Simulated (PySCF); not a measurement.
# SiCl2: electronic excitations at several levels of theory

How much do the electronic excitations of SiCl2 (`Cl[Si]Cl`) depend on the level of theory, and what does each level cost?

Programs: PySCF 2.14.0, with density-fitted response routines of our own. Each step states its level of theory. These are calculated values for one molecule in the gas phase, unless marked as measured. Atoms count from 0, in the outputs and in this text.

**Experimental background.**

Dichlorosilylene is a bent triatomic molecule with a singlet ground state, ¹A₁. The properties below are for the gas and are quoted from reference works.

Spectroscopy gives a ground-state Si–Cl bond length r₀ of 2.068 Å and a Cl–Si–Cl angle of 101.5° [4]. The r₀ length includes zero-point motion and should exceed the equilibrium length of a static calculation by a few thousandths of an ångström. The symmetric stretch ν₁ lies at 521.6 cm⁻¹ and the bend ν₂ at 200.6 cm⁻¹ [4].

The origin T₀₀ of the transition from the ground state to the excited ¹B₁ state is at 30013.5 cm⁻¹ [4], about 3.7 eV. In the excited state the bond shortens to 2.032 Å and the angle opens to 123.4° [4]. Because the angle changes by 21.9°, a vertical excitation energy calculated at the ground-state geometry lies above T₀₀; the closer counterpart is the energy difference between the two relaxed states, corrected for their zero-point energies. Laser-induced fluorescence detects the molecule in silicon chloride or chlorine plasmas with excitation at 320 nm [5]. That photon energy is about 0.15 eV above the origin, so the wavelength does not mark the origin itself.

For the standard enthalpy of formation of the gas, one compilation lists −171 ± 3 kJ/mol from mass spectrometry, −167 kJ/mol from tensimetric work and −163 ± 2 kJ/mol from flow, static and equilibrium measurements [1]. Other compiled values are −169 ± 3 kJ/mol at 298 K [3] and −165.64 kJ/mol [2]. These values span 8 kJ/mol, and the stated error ranges of the two extremes do not overlap. They can expose a gross error in a calculated enthalpy but are not a fine test.

Sources

[1] a printed reference work, on structures and heats of formation of silylenes
[2] a printed reference work, on thermochemical and exergy tables of inorganic chemicals
[3] a printed reference work, on enthalpies of formation of free radicals
[4] a printed reference work, on spectroscopy of triatomic heavy carbene analogs
[5] a printed reference work, on laser-induced fluorescence detection of plasma species

The runs below aren't set against these values.

## (1) Starting geometry

3 atoms, charge 0, multiplicity 1; geometry from: GFN2-xTB.

Bonds of the start (Å): Cl0–Si1 2.05, Si1–Cl2 2.05.

## (2) Optimising the geometry at PBE0-D3(BJ)/def2-SVP

The job: settings as JSON, then the geometry in Å.

```
{"job": {"xc": "PBE0", "basis": "def2-SVP", "d3": "d3bj", "grid": 1, "kind": "geom"}, "charge": 0, "multiplicity": 1}
Cl    -1.574640    -0.441700    -0.004260
Si     0.004440     0.868140    -0.024220
Cl     1.593160    -0.431520     0.003370
```

The log of the run:

```text
step   0  E = -1209.15223374  max force = 0.017291
step   1  E = -1209.15313648  max force = 0.006002
step   2  E = -1209.15324000  max force = 0.000408
step   3  E = -1209.15324029  max force = 0.000049
optimisation converged
```

Wall time 3.4 s (1 thread, shared host).

Along the way:

| step | energy from step 0 (eV) | largest force component (eV/Å) |
| --- | --- | --- |
| 0 | 0.0000 | 0.8891 |
| 1 | -0.0246 | 0.3086 |
| 2 | -0.0274 | 0.0210 |
| 3 | -0.0274 | 0.0025 |

Distances of close pairs at the start and the end, largest changes first:

| bond | before (Å) | after (Å) | change (Å) |
| --- | --- | --- | --- |
| Cl0–Si1 | 2.052 | 2.090 | +0.038 |
| Si1–Cl2 | 2.053 | 2.090 | +0.038 |

The final coordinates are the input of the step that follows.

| at the end point | value |
| --- | --- |
| point group (found at 0.08 Å tolerance) | C2v |
| rotational constants (GHz, main isotopes) | 14.288, 2.780, 2.327 |
| dipole moment (D) | 0.96 |

## (3) TDDFT and polarisability: PBE0/def2-SVP

The job: settings as JSON, then the geometry in Å.

```
{"job": {"kind": "uv", "xc": "PBE0", "basis": "def2-SVP"}, "charge": 0, "multiplicity": 1}
Cl    -1.603123    -0.450196    -0.004802
Si     0.004802     0.885111    -0.023518
Cl     1.621281    -0.439995     0.003210
```

With the program's defaults for keys left out, this is: TDDFT PBE0/def2-SVP, vertical, gas phase, core orbitals frozen in the response.

The log of the run:

```text
coarse grid: 4872 points
cycle   1  E = -1208.9787214554  dE =  1.283e-01  |g| = 3.596e-01  |ddm| = 1.767e+00
cycle   2  E = -1208.9310083051  dE =  4.771e-02  |g| = 5.373e-01  |ddm| = 1.131e+00
cycle   3  E = -1209.0241088267  dE = -9.310e-02  |g| = 1.324e-02  |ddm| = 6.576e-01
cycle   4  E = -1209.0241538400  dE = -4.501e-05  |g| = 6.179e-03  |ddm| = 2.426e-02
cycle   5  E = -1209.0241650083  dE = -1.117e-05  |g| = 5.525e-04  |ddm| = 8.406e-03
cycle   6  E = -1209.0241651278  dE = -1.195e-07  |g| = 1.939e-04  |ddm| = 9.946e-04
final grid: 35424 points
cycle   7  E = -1209.1501383826  dE = -4.274e-06  |g| = 1.170e-03  |ddm| = 6.676e-03
cycle   8  E = -1209.1501383782  dE =  4.456e-09  |g| = 1.154e-03  |ddm| = 3.180e-03
cycle   9  E = -1209.1501387485  dE = -3.703e-07  |g| = 1.765e-04  |ddm| = 1.578e-03
cycle  10  E = -1209.1501387593  dE = -1.078e-08  |g| = 2.093e-05  |ddm| = 2.552e-04
cycle  11  E = -1209.1501387594  dE = -1.228e-10  |g| = 4.629e-06  |ddm| = 2.824e-05
converged SCF energy = -1209.1501387594

Static polarisability (au): isotropic 42.114, principal 29.570 41.118 55.653

Singlet excitations
state   eV       nm        f      main configurations
  1   3.8060    325.8   0.03818   H->L 0.99
  2   4.7095    263.3   0.00000   H-1->L 1.00
  3   5.6511    219.4   0.02445   H-2->L 0.90
  4   6.1209    202.6   0.01067   H-4->L 0.99
  5   6.4827    191.3   0.00578   H-3->L 0.86, H->L+2 0.11
  6   7.1000    174.6   0.00000   H-5->L 1.00
  7   7.3156    169.5   0.27024   H->L+1 0.78, H-1->L+2 0.15
  8   7.3463    168.8   0.19794   H->L+2 0.82
  9   7.9317    156.3   0.06372   H-1->L+1 0.90
 10   8.2782    149.8   0.00810   H-2->L+1 0.99

Triplet excitations (Tamm-Dancoff, eV): 2.2832 4.5529 4.8279 5.2497
```

Run time: 1.4 s. Hardware: 1 thread, shared host.

The orbitals next to the gap, with their largest atomic shares:

| orbital | eV | atoms |
| --- | --- | --- |
| HOMO−3 | -10.34 | Cl0 41 %, Cl2 41 %, Si1 18 % |
| HOMO−2 | -9.50 | Cl2 49 %, Cl0 49 % |
| HOMO−1 | -9.05 | Cl2 49 %, Cl0 49 % |
| HOMO | -7.70 | Si1 60 %, Cl2 20 %, Cl0 20 % |
| LUMO | -2.84 | Si1 82 %, Cl0 9 %, Cl2 9 % |
| LUMO+1 | 0.23 | Si1 78 %, Cl2 11 %, Cl0 11 % |
| LUMO+2 | 0.72 | Si1 67 %, Cl0 16 %, Cl2 16 % |

With each of the 10 states as a Gaussian band of 0.4 eV half-width at 1/e, the curve within the window shown has maxima at 326 nm (ε 1,500), 217 nm (ε 1,100), 169 nm (ε 19,000) L/(mol cm). Beyond the last state computed it falls off for lack of states. The curve at chosen wavelengths:

```json
{"nm": "145", "ε (L/mol/cm)": "377"}
{"nm": "155", "ε (L/mol/cm)": "3604"}
{"nm": "164", "ε (L/mol/cm)": "13918"}
{"nm": "174", "ε (L/mol/cm)": "15401"}
{"nm": "184", "ε (L/mol/cm)": "2626"}
{"nm": "193", "ε (L/mol/cm)": "618"}
{"nm": "203", "ε (L/mol/cm)": "786"}
{"nm": "213", "ε (L/mol/cm)": "1079"}
{"nm": "222", "ε (L/mol/cm)": "1051"}
{"nm": "232", "ε (L/mol/cm)": "583"}
{"nm": "242", "ε (L/mol/cm)": "186"}
{"nm": "251", "ε (L/mol/cm)": "46"}
{"nm": "261", "ε (L/mol/cm)": "12"}
{"nm": "271", "ε (L/mol/cm)": "36"}
{"nm": "281", "ε (L/mol/cm)": "147"}
{"nm": "290", "ε (L/mol/cm)": "375"}
{"nm": "300", "ε (L/mol/cm)": "772"}
{"nm": "310", "ε (L/mol/cm)": "1205"}
{"nm": "319", "ε (L/mol/cm)": "1476"}
{"nm": "329", "ε (L/mol/cm)": "1536"}
{"nm": "339", "ε (L/mol/cm)": "1359"}
{"nm": "348", "ε (L/mol/cm)": "1084"}
{"nm": "358", "ε (L/mol/cm)": "756"}
{"nm": "368", "ε (L/mol/cm)": "480"}
{"nm": "377", "ε (L/mol/cm)": "298"}
{"nm": "387", "ε (L/mol/cm)": "165"}
```

Further results of this job:

| property | computed |
| --- | --- |
| dipole moment (D) | 0.96 |
| polarisability (Å³) | 6.24 |
| HOMO–LUMO gap (eV) | 4.86 |
| −ε(HOMO) (eV) | 7.70 |

## (4) TDDFT and polarisability: PBE0/def2-TZVP

The job: settings as JSON, then the geometry in Å.

```
{"job": {"kind": "uv", "xc": "PBE0", "basis": "def2-TZVP"}, "charge": 0, "multiplicity": 1}
Cl    -1.603123    -0.450196    -0.004802
Si     0.004802     0.885111    -0.023518
Cl     1.621281    -0.439995     0.003210
```

Level: TDDFT PBE0/def2-TZVP, vertical, gas phase, core orbitals frozen in the response.

The log of the run:

```text
coarse grid: 4872 points
cycle   1  E = -1209.5297254173  dE =  1.500e-01  |g| = 3.599e-01  |ddm| = 1.557e+00
cycle   2  E = -1209.4825659252  dE =  4.716e-02  |g| = 5.572e-01  |ddm| = 8.928e-01
cycle   3  E = -1209.5699534341  dE = -8.739e-02  |g| = 3.301e-02  |ddm| = 4.872e-01
cycle   4  E = -1209.5701189852  dE = -1.656e-04  |g| = 1.328e-02  |ddm| = 2.947e-02
cycle   5  E = -1209.5701653593  dE = -4.637e-05  |g| = 2.249e-03  |ddm| = 1.281e-02
cycle   6  E = -1209.5701664225  dE = -1.063e-06  |g| = 6.464e-04  |ddm| = 2.048e-03
final grid: 35424 points
cycle   7  E = -1209.5719838130  dE = -1.146e-05  |g| = 3.596e-03  |ddm| = 9.664e-03
cycle   8  E = -1209.5719831030  dE =  7.100e-07  |g| = 3.354e-03  |ddm| = 4.805e-03
cycle   9  E = -1209.5719853527  dE = -2.250e-06  |g| = 6.476e-04  |ddm| = 3.180e-03
cycle  10  E = -1209.5719854827  dE = -1.300e-07  |g| = 8.996e-05  |ddm| = 6.382e-04
cycle  11  E = -1209.5719854846  dE = -1.980e-09  |g| = 1.276e-05  |ddm| = 7.993e-05
cycle  12  E = -1209.5719854847  dE = -2.979e-11  |g| = 3.830e-06  |ddm| = 1.280e-05
converged SCF energy = -1209.5719854847

Static polarisability (au): isotropic 50.817, principal 37.302 50.319 64.831

Singlet excitations
state   eV       nm        f      main configurations
  1   3.8039    325.9   0.03010   H->L 0.99
  2   4.7800    259.4   0.00000   H-1->L 1.00
  3   5.6391    219.9   0.01993   H-2->L 0.90
  4   6.1526    201.5   0.00831   H-4->L 0.99
  5   6.4111    193.4   0.00000   H-3->L 0.80, H->L+2 0.18
  6   6.9572    178.2   0.27873   H->L+1 0.82, H-1->L+2 0.10
  7   6.9618    178.1   0.20682   H->L+2 0.77, H-3->L 0.15
  8   7.0839    175.0   0.00000   H-5->L 0.99
  9   7.7711    159.5   0.06032   H-1->L+1 0.93
 10   8.1258    152.6   0.01845   H-2->L+1 0.99

Triplet excitations (Tamm-Dancoff, eV): 2.2678 4.6282 4.8882 5.0890
```

Run time: 3.5 s. Hardware: 1 thread, shared host.

This run: HOMO -7.79 eV, LUMO -2.91 eV; lowest singlet 3.80 eV.

## (5) TDDFT and polarisability: PBE0/aug-cc-pVDZ

The job: settings as JSON, then the geometry in Å.

```
{"job": {"kind": "uv", "xc": "PBE0", "basis": "aug-cc-pVDZ"}, "charge": 0, "multiplicity": 1}
Cl    -1.603123    -0.450196    -0.004802
Si     0.004802     0.885111    -0.023518
Cl     1.621281    -0.439995     0.003210
```

Method: TDDFT PBE0/aug-cc-pVDZ, vertical, gas phase, core orbitals frozen in the response.

The log of the run:

```text
coarse grid: 4872 points
cycle   1  E = -1209.4861203978  dE =  1.799e-01  |g| = 3.401e-01  |ddm| = 2.735e+00
cycle   2  E = -1209.4362402416  dE =  4.988e-02  |g| = 5.274e-01  |ddm| = 2.063e+00
cycle   3  E = -1209.5280432689  dE = -9.180e-02  |g| = 1.671e-02  |ddm| = 1.151e+00
cycle   4  E = -1209.5281113695  dE = -6.810e-05  |g| = 8.053e-03  |ddm| = 3.817e-02
cycle   5  E = -1209.5281320240  dE = -2.065e-05  |g| = 7.193e-04  |ddm| = 1.605e-02
cycle   6  E = -1209.5281322172  dE = -1.931e-07  |g| = 2.589e-04  |ddm| = 2.184e-03
final grid: 35424 points
cycle   7  E = -1209.5490807231  dE = -2.792e-06  |g| = 1.211e-03  |ddm| = 2.138e-02
cycle   8  E = -1209.5490807600  dE = -3.683e-08  |g| = 1.169e-03  |ddm| = 5.784e-03
cycle   9  E = -1209.5490811585  dE = -3.986e-07  |g| = 1.924e-04  |ddm| = 2.863e-03
cycle  10  E = -1209.5490811715  dE = -1.293e-08  |g| = 3.813e-05  |ddm| = 5.583e-04
cycle  11  E = -1209.5490811719  dE = -4.329e-10  |g| = 4.787e-06  |ddm| = 4.383e-05
converged SCF energy = -1209.5490811719

Static polarisability (au): isotropic 57.230, principal 43.724 56.806 71.162

Singlet excitations
state   eV       nm        f      main configurations
  1   3.7919    327.0   0.02777   H->L 0.99
  2   4.7292    262.2   0.00000   H-1->L 1.00
  3   5.5971    221.5   0.02176   H-2->L 0.90
  4   6.1251    202.4   0.00894   H-4->L 0.99
  5   6.3600    194.9   0.01252   H-3->L 0.63, H->L+2 0.34
  6   6.7418    183.9   0.25093   H->L+2 0.59, H-3->L 0.30
  7   6.7637    183.3   0.26885   H->L+1 0.86
  8   7.1070    174.5   0.00000   H-5->L 0.99
  9   7.3039    169.8   0.00006   H->L+3 0.94
 10   7.6387    162.3   0.06576   H-1->L+1 0.92

Triplet excitations (Tamm-Dancoff, eV): 2.2745 4.5811 4.8546 5.1260
```

It took 2.6 s on 1 thread, shared host.

This run: HOMO -7.88 eV, LUMO -3.02 eV; lowest singlet 3.79 eV.

## (6) Ultraviolet spectrum: PBE0/aug-cc-pVTZ

The job: settings as JSON, then the geometry in Å.

```
{"job": {"kind": "uv", "xc": "PBE0", "basis": "aug-cc-pVTZ"}, "charge": 0, "multiplicity": 1}
Cl    -1.603123    -0.450196    -0.004802
Si     0.004802     0.885111    -0.023518
Cl     1.621281    -0.439995     0.003210
```

Level: TDDFT PBE0/aug-cc-pVTZ, vertical, gas phase, core orbitals frozen in the response.

The log of the run:

```text
coarse grid: 4872 points
cycle   1  E = -1209.5266451174  dE =  1.627e-01  |g| = 3.581e-01  |ddm| = 2.550e+00
cycle   2  E = -1209.4773464764  dE =  4.930e-02  |g| = 5.564e-01  |ddm| = 1.564e+00
cycle   3  E = -1209.5676929103  dE = -9.035e-02  |g| = 2.766e-02  |ddm| = 8.621e-01
cycle   4  E = -1209.5678367320  dE = -1.438e-04  |g| = 1.232e-02  |ddm| = 4.004e-02
cycle   5  E = -1209.5678805729  dE = -4.384e-05  |g| = 1.734e-03  |ddm| = 1.694e-02
cycle   6  E = -1209.5678812707  dE = -6.979e-07  |g| = 5.573e-04  |ddm| = 2.285e-03
final grid: 35424 points
cycle   7  E = -1209.5902395649  dE = -9.552e-06  |g| = 2.310e-03  |ddm| = 3.078e-02
cycle   8  E = -1209.5902390109  dE =  5.540e-07  |g| = 2.668e-03  |ddm| = 7.125e-03
cycle   9  E = -1209.5902408491  dE = -1.838e-06  |g| = 3.126e-04  |ddm| = 4.066e-03
cycle  10  E = -1209.5902408791  dE = -2.993e-08  |g| = 4.481e-05  |ddm| = 5.054e-04
cycle  11  E = -1209.5902408796  dE = -4.854e-10  |g| = 1.209e-05  |ddm| = 5.526e-05
converged SCF energy = -1209.5902408796

Static polarisability (au): isotropic 58.315, principal 45.285 57.769 71.892

Singlet excitations
state   eV       nm        f      main configurations
  1   3.7950    326.7   0.02838   H->L 0.99
  2   4.7776    259.5   0.00000   H-1->L 1.00
  3   5.6147    220.8   0.01827   H-2->L 0.90
  4   6.1482    201.7   0.00843   H-4->L 0.99
  5   6.3461    195.4   0.01550   H-3->L 0.60, H->L+2 0.37
  6   6.7130    184.7   0.27288   H->L+1 0.85
  7   6.7159    184.6   0.23442   H->L+2 0.55, H-3->L 0.33
  8   7.0718    175.3   0.00000   H-5->L 0.99
  9   7.2037    172.1   0.00006   H->L+3 0.93
 10   7.6336    162.4   0.06706   H-1->L+1 0.91

Triplet excitations (Tamm-Dancoff, eV): 2.2700 4.6292 4.8871 5.0630
```

It took 5.6 s on 1 thread, shared host.

Key values: HOMO -7.85 eV, LUMO -2.97 eV; lowest singlet 3.79 eV.

## (7) Excited states and response: PBE0/def2-TZVPD

The job: settings as JSON, then the geometry in Å.

```
{"job": {"kind": "uv", "xc": "PBE0", "basis": "def2-TZVPD"}, "charge": 0, "multiplicity": 1}
Cl    -1.603123    -0.450196    -0.004802
Si     0.004802     0.885111    -0.023518
Cl     1.621281    -0.439995     0.003210
```

Method: TDDFT PBE0/def2-TZVPD, vertical, gas phase, core orbitals frozen in the response.

The log of the run:

```text
coarse grid: 4872 points
cycle   1  E = -1209.5313584553  dE =  1.519e-01  |g| = 3.584e-01  |ddm| = 1.358e+00
cycle   2  E = -1209.4837234936  dE =  4.763e-02  |g| = 5.570e-01  |ddm| = 8.600e-01
cycle   3  E = -1209.5713217835  dE = -8.760e-02  |g| = 3.335e-02  |ddm| = 4.634e-01
cycle   4  E = -1209.5714859395  dE = -1.642e-04  |g| = 1.318e-02  |ddm| = 2.675e-02
cycle   5  E = -1209.5715317833  dE = -4.584e-05  |g| = 2.377e-03  |ddm| = 1.293e-02
cycle   6  E = -1209.5715329820  dE = -1.199e-06  |g| = 6.682e-04  |ddm| = 2.290e-03
final grid: 35424 points
cycle   7  E = -1209.5733471292  dE = -1.153e-05  |g| = 3.630e-03  |ddm| = 1.303e-02
cycle   8  E = -1209.5733463570  dE =  7.722e-07  |g| = 3.428e-03  |ddm| = 4.906e-03
cycle   9  E = -1209.5733487306  dE = -2.374e-06  |g| = 6.507e-04  |ddm| = 3.159e-03
cycle  10  E = -1209.5733488620  dE = -1.314e-07  |g| = 9.418e-05  |ddm| = 5.701e-04
cycle  11  E = -1209.5733488642  dE = -2.182e-09  |g| = 1.334e-05  |ddm| = 8.155e-05
cycle  12  E = -1209.5733488642  dE = -4.729e-11  |g| = 4.215e-06  |ddm| = 1.267e-05
converged SCF energy = -1209.5733488642

Static polarisability (au): isotropic 58.531, principal 45.514 57.964 72.116

Singlet excitations
state   eV       nm        f      main configurations
  1   3.7998    326.3   0.02804   H->L 0.99
  2   4.7770    259.5   0.00000   H-1->L 1.00
  3   5.6175    220.7   0.01782   H-2->L 0.90
  4   6.1468    201.7   0.00821   H-4->L 0.99
  5   6.3498    195.3   0.01114   H-3->L 0.63, H->L+2 0.34
  6   6.7401    184.0   0.22478   H->L+2 0.57, H-3->L 0.30
  7   6.7495    183.7   0.28384   H->L+1 0.84
  8   7.0802    175.1   0.00000   H-5->L 0.99
  9   7.2406    171.2   0.00002   H->L+3 0.92
 10   7.6463    162.1   0.06819   H-1->L+1 0.93

Triplet excitations (Tamm-Dancoff, eV): 2.2645 4.6271 4.8857 5.0318
```

Wall time 5.1 s (1 thread, shared host).

Key values: HOMO -7.84 eV, LUMO -2.96 eV; lowest singlet 3.80 eV.

## (8) Excited states and response: PBE0/6-31+G*

The job: settings as JSON, then the geometry in Å.

```
{"job": {"kind": "uv", "xc": "PBE0", "basis": "6-31+G*"}, "charge": 0, "multiplicity": 1}
Cl    -1.603123    -0.450196    -0.004802
Si     0.004802     0.885111    -0.023518
Cl     1.621281    -0.439995     0.003210
```

Method: TDDFT PBE0/6-31+G*, vertical, gas phase, core orbitals frozen in the response.

The log of the run:

```text
coarse grid: 4872 points
cycle   1  E = -1209.4651481959  dE =  1.825e-01  |g| = 3.514e-01  |ddm| = 1.991e+00
cycle   2  E = -1209.4149069865  dE =  5.024e-02  |g| = 5.326e-01  |ddm| = 1.281e+00
cycle   3  E = -1209.5116827597  dE = -9.678e-02  |g| = 8.285e-03  |ddm| = 7.516e-01
cycle   4  E = -1209.5117086190  dE = -2.586e-05  |g| = 3.925e-03  |ddm| = 2.973e-02
cycle   5  E = -1209.5117134716  dE = -4.853e-06  |g| = 4.895e-04  |ddm| = 7.332e-03
final grid: 35424 points
cycle   6  E = -1209.4749167347  dE = -2.952e-06  |g| = 1.218e-03  |ddm| = 9.692e-03
cycle   7  E = -1209.4749166725  dE =  6.211e-08  |g| = 1.303e-03  |ddm| = 3.644e-03
cycle   8  E = -1209.4749172169  dE = -5.443e-07  |g| = 1.550e-04  |ddm| = 2.041e-03
cycle   9  E = -1209.4749172256  dE = -8.730e-09  |g| = 2.952e-05  |ddm| = 3.335e-04
cycle  10  E = -1209.4749172258  dE = -2.321e-10  |g| = 4.212e-06  |ddm| = 3.174e-05
converged SCF energy = -1209.4749172258

Static polarisability (au): isotropic 49.508, principal 34.728 48.804 64.993

Singlet excitations
state   eV       nm        f      main configurations
  1   3.8016    326.1   0.03824   H->L 0.99
  2   4.6817    264.8   0.00000   H-1->L 1.00
  3   5.5572    223.1   0.02796   H-2->L 0.90
  4   6.0736    204.1   0.01162   H-4->L 0.99
  5   6.3281    195.9   0.00439   H-3->L 0.69, H->L+2 0.29
  6   6.8129    182.0   0.30060   H->L+2 0.63, H-3->L 0.24
  7   6.8351    181.4   0.31354   H->L+1 0.84
  8   7.0611    175.6   0.00000   H-5->L 1.00
  9   7.3415    168.9   0.00000   H->L+3 0.94
 10   7.6212    162.7   0.07518   H-1->L+1 0.92

Triplet excitations (Tamm-Dancoff, eV): 2.2502 4.5397 4.8201 5.1085
```

Wall time 2 s (1 thread, shared host).

Key values: HOMO -7.99 eV, LUMO -3.16 eV; lowest singlet 3.80 eV.

## (9) Comparing the runs: electronic excitations

Excitations and ground-state properties, with basis size and wall time:

| run | lowest singlet (eV) | brightest (eV) | f | gap (eV) | α (Å³) | μ (D) | functions | time |
| --- | --- | --- | --- | --- | --- | --- | --- | --- |
| PBE0/def2-SVP | 3.81 | 7.32 | 0.270 | 4.86 | 6.24 | 0.96 | 54 | 1.4 s |
| PBE0/def2-TZVP | 3.80 | 6.96 | 0.279 | 4.89 | 7.53 | 0.97 | 111 | 3.5 s |
| PBE0/aug-cc-pVDZ | 3.79 | 6.76 | 0.269 | 4.86 | 8.48 | 1.02 | 81 | 2.6 s |
| PBE0/aug-cc-pVTZ | 3.79 | 6.71 | 0.273 | 4.88 | 8.64 | 1.01 | 150 | 5.6 s |
| PBE0/def2-TZVPD | 3.80 | 6.75 | 0.284 | 4.88 | 8.67 | 0.98 | 135 | 5.1 s |
| PBE0/6-31+G* | 3.80 | 6.84 | 0.314 | 4.83 | 7.34 | 1.37 | 66 | 2 s |

## (10) Results

| quantity | value |
| --- | --- |
| point group | C2v |
| rotational constants (main isotopes) | 14.29, 2.78, 2.33 GHz |
| lowest singlet (PBE0/def2-SVP) | 3.81 eV (326 nm), f = 0.038 |
| brightest single state of those computed | state 7, 7.32 eV, f = 0.270 |
| lowest triplet | 2.28 eV |
| range of the lowest singlet | 3.79 to 3.81 eV |

Single values in the summary come from the first run of each kind that ended normally (PBE0/def2-SVP), which need not be the best level. The optimisation took 3 steps and gained 0.027 eV; among the close pairs (by a distance rule), Cl0–Si1 changed most, from 2.052 to 2.090 Å. No frequency check was run at this level, so the end point may be a saddle. The first singlet state (HOMO→LUMO 0.99) lies at 3.81 eV and is weak; of the 10 states computed, the strongest absorption comes from state 7 at 7.32 eV. The lowest triplet lies 1.52 eV below the lowest singlet (triplets in Tamm-Dancoff, singlets in full TDDFT). The basis of PBE0/def2-SVP has no diffuse functions, so Rydberg states are missing and the high states are unreliable. The lowest singlet runs from 3.79 eV (PBE0/aug-cc-pVDZ) to 3.81 eV (PBE0/def2-SVP), while the orbital gap spans 4.83 to 4.89 eV. The lowest state need not be the same one in every run.
